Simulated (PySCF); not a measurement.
# SiF₄: geometry, core binding energies

What core binding energies should SiF₄ (`F[Si](F)(F)F`) show?

The runs use PySCF 2.14.0, with density-fitted response routines of our own; the level of theory stands in each step. All values are computed, except where a source is named. Atoms count from 0, in the outputs and in this text.

### Step 1. The molecule as given

5 atoms, charge 0, multiplicity 1; geometry from: GFN2-xTB.

Bonds of the start (Å): F0–Si1 1.57, Si1–F2 1.57, Si1–F3 1.57, Si1–F4 1.57.

### Step 2. Geometry optimisation at PBE0-D3(BJ)/def2-TZVP

The job: settings as JSON, then the geometry in Å.

```
{"job": {"xc": "PBE0", "basis": "def2-TZVP", "d3": "d3bj", "grid": 2, "kind": "geom"}, "charge": 0, "multiplicity": 1}
F      1.535620    -0.160300     0.261150
Si    -0.000040     0.000050     0.000000
F     -0.314890     1.486610    -0.377980
F     -0.792630    -0.386880     1.293870
F     -0.428410    -0.939770    -1.177000
```

**Question.** This job is followed by: delta-SCF UKS SCAN, pcX-2 on the ionised atom (unc-x2c-TZVPall on a metal), pcseg-1 elsewhere, spin-free X2C. What will the session give for the following? point group; rotational constants (main isotopes); F1s binding energies, SCAN/pcX-2; Si1s binding energies, SCAN/pcX-2; Si2p binding energies, SCAN/pcX-2.

As calculated:

| quantity | value |
| --- | --- |
| point group | Td |
| rotational constants (main isotopes) | 4.10, 4.09, 4.09 GHz |
| F1s binding energies, SCAN/pcX-2 | F0 694.55 eV |
| Si1s binding energies, SCAN/pcX-2 | Si1 1852.16 eV |
| Si2p binding energies, SCAN/pcX-2 | Si1 111.93 eV |

What this shows: With PBE0/def2-TZVP, its start was all but relaxed already: 2 steps gained 1.6 meV.

**Sources of the measured values.**

The values below come from reference works and describe gaseous, tetrahedral SiF₄. The standard enthalpy of formation from the elements is −1615.0 ± 0.8 kJ/mol [1], and a second compilation gives −1614.95 ± 0.85 kJ/mol at 298.15 K [3], which is the same figure before rounding. An older value of −370 kcal/mol at 298.15 K [2] is less negative by some 16 kcal/mol, far outside those uncertainties, and is best set aside. For the Si–F bond length, 155.5 pm [7] stands beside an average of 1.561 ± 0.003 Å [8]. The usual value is close to 1.55 Å, which favours the shorter length and makes the longer one doubtful at the level of its stated uncertainty. The symmetric stretch ν₁ (A₁) is put at 800.8 cm⁻¹ [5] and 800 cm⁻¹ [6], and the antisymmetric stretch ν₃ (F₂) at 1029.6 [5], 1031 [4] and 1031.8 cm⁻¹ [6]. Of the bends, ν₂ (E) is given as 264.2 [5] and 268 cm⁻¹ [6], and ν₄ (F₂) as 388.7 [5], 389.4 [6] and 391 cm⁻¹ [4]. The widest disagreement among these frequencies is thus the 4 cm⁻¹ in ν₂, a mode that is forbidden in the infrared.

Photoelectron spectroscopy of the gas gives a Si 2p binding energy of 111.5 eV [9]. In soft X-ray absorption, Rydberg series converge to limits at 110.8 and 111.4 eV [11]; their separation of 0.6 eV matches the familiar spin–orbit splitting of Si 2p, so that they probably mark the 2p₃/₂ and 2p₁/₂ thresholds. Whether the photoelectron value is read as the 2p₃/₂ line or as the statistically weighted mean of the doublet, it lies about half an electronvolt or more above the corresponding energy from the series limits. It is the better guide to the absolute energy, because a series limit depends on the assignment and extrapolation of the series, whereas the splitting is less affected. The average dipole polarizability of the ground state is 5.45 × 10⁻²⁴ cm³ [10]. This is well above the purely electronic polarizability, roughly 3.3 × 10⁻²⁴ cm³, and the excess probably reflects the vibrational contribution of the strongly polar F₂ modes. A calculation with fixed nuclei omits that contribution and would fall far below the tabulated value.

Sources

[1] a printed reference work, on standard thermodynamic data of inorganic substances
[2] a printed reference work, on heats and free energies of formation of inorganic compounds
[3] a printed reference work, on standard thermochemical values of elements and compounds
[4] a printed reference work, on vibrational frequencies and rotational constants of small molecules
[5] a printed reference work, on vibrational frequencies of tetrahedral halogeno compounds
[6] a printed reference work, on vibrational frequencies of small polyatomic molecules
[7] a printed reference work, on bonding and geometry of period 3 fluorides
[8] a printed reference work, on bond lengths and angles of inorganic molecules
[9] a printed reference work, on core-level binding energies from photoelectron spectroscopy
[10] a printed reference work, on average electric dipole polarizabilities of molecules
[11] a printed reference work, on synchrotron absorption and photoionization spectroscopy of molecules

Time and hardware: of two timed runs behind this (inputs of 5 atoms), the shorter needed 12 s of wall time and the longer 30 s, on 4 threads of Intel Xeon at 2.7 GHz. Of these: PBE0-D3(BJ)/def2-TZVP geometry optimisation, 30 s. The hosts were shared with other jobs.
